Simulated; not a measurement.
# TiClO: the cost of one run

Computed with an electronic-structure code (DFT PBE+U (U_eff = 3 eV on Ti 3d), scalar-relativistic, plane waves, PAW, unless a step's input says otherwise).

The runs add the D3(BJ) dispersion term to the functional named.

**1. The starting structure**

Symmetry: Pmmn, No. 59, orthorhombic system. Conventional cell: a = 3.481 Å, b = 3.799 Å, c = 7.904 Å, α = 90.00°, β = 90.00°, γ = 90.00°. Around Ti (site symmetry mm2) lie 4 O at 1.97 to 2.22 Å and 2 Cl at 2.43 Å. Around Cl (site symmetry mm2) lie 2 Ti at 2.43 Å. O (site symmetry mm2) is surrounded by 4 Ti at 1.97 to 2.22 Å.

Coordinates:

```xyz
6
Lattice="3.4808 0.0000 0.0000 0.0000 3.7988 0.0000 0.0000 0.0000 7.9044" Properties=species:S:1:pos:R:3 pbc="T T T"
Ti    0.0000    1.8994    0.9553
Ti    1.7404    0.0000    6.9491
Cl    1.7404    1.8994    2.6541
Cl    0.0000    0.0000    5.2503
O     1.7404    1.8994    7.4839
O     0.0000    0.0000    0.4205
```

An earlier run at PBE+U (U_eff = 3 eV on Ti 3d) left this cell at 17.420 Å³/atom and 0.01 GPa (6×6×4 mesh).

**2. Coarse mesh, to find the state of the open shells**

Contents of input.yaml:

```yaml
crystal:
  lattice:
    - [3.4808307472, 0.0, 0.0]
    - [0.0, 3.7987601565, 0.0]
    - [0.0, 0.0, 7.9044071228]
  atoms:
    - { symbol: Ti, position: [0.0, 0.5, 0.1208613233], spin: 1.0 }
    - { symbol: Ti, position: [0.5, 0.0, 0.8791386767], spin: -1.0 }
    - { symbol: Cl, position: [0.5, 0.5, 0.3357789078] }
    - { symbol: Cl, position: [0.0, 0.0, 0.6642210922] }
    - { symbol: O, position: [0.5, 0.5, 0.9468019611] }
    - { symbol: O, position: [0.0, 0.0, 0.0531980389] }
basis:
  ecutwfc: 420
  ecutrho_ratio: 4
kpoints:
  mp_grid: { grid: [4, 4, 2] }
hamiltonian:
  xc: pbe
  hubbard: { sites: [{ species: Ti, l: d, u_eff: 3.0 }] }
  dispersion: d3bj
scf:
  occupations: { method: gaussian, width: 0.05 }
output:
  forces: true
  stress: true
  eigenvalues: true
  populations: true
  hubbard: { sites: [{ species: Ti, l: d }] }
magnetization:
  spin_polarized: true
```

The run is started by

```sh
$ dft run input.yaml --threads 8 --pin off --max-ram 22528MiB --backend cpu --events-out ev --progress --plain --runs-dir out
```

What time and memory should one allow on 8 threads of Intel Xeon 6975P-C (Granite Rapids), shared host?

About 5.1 s, with a peak of 0.74 GiB.
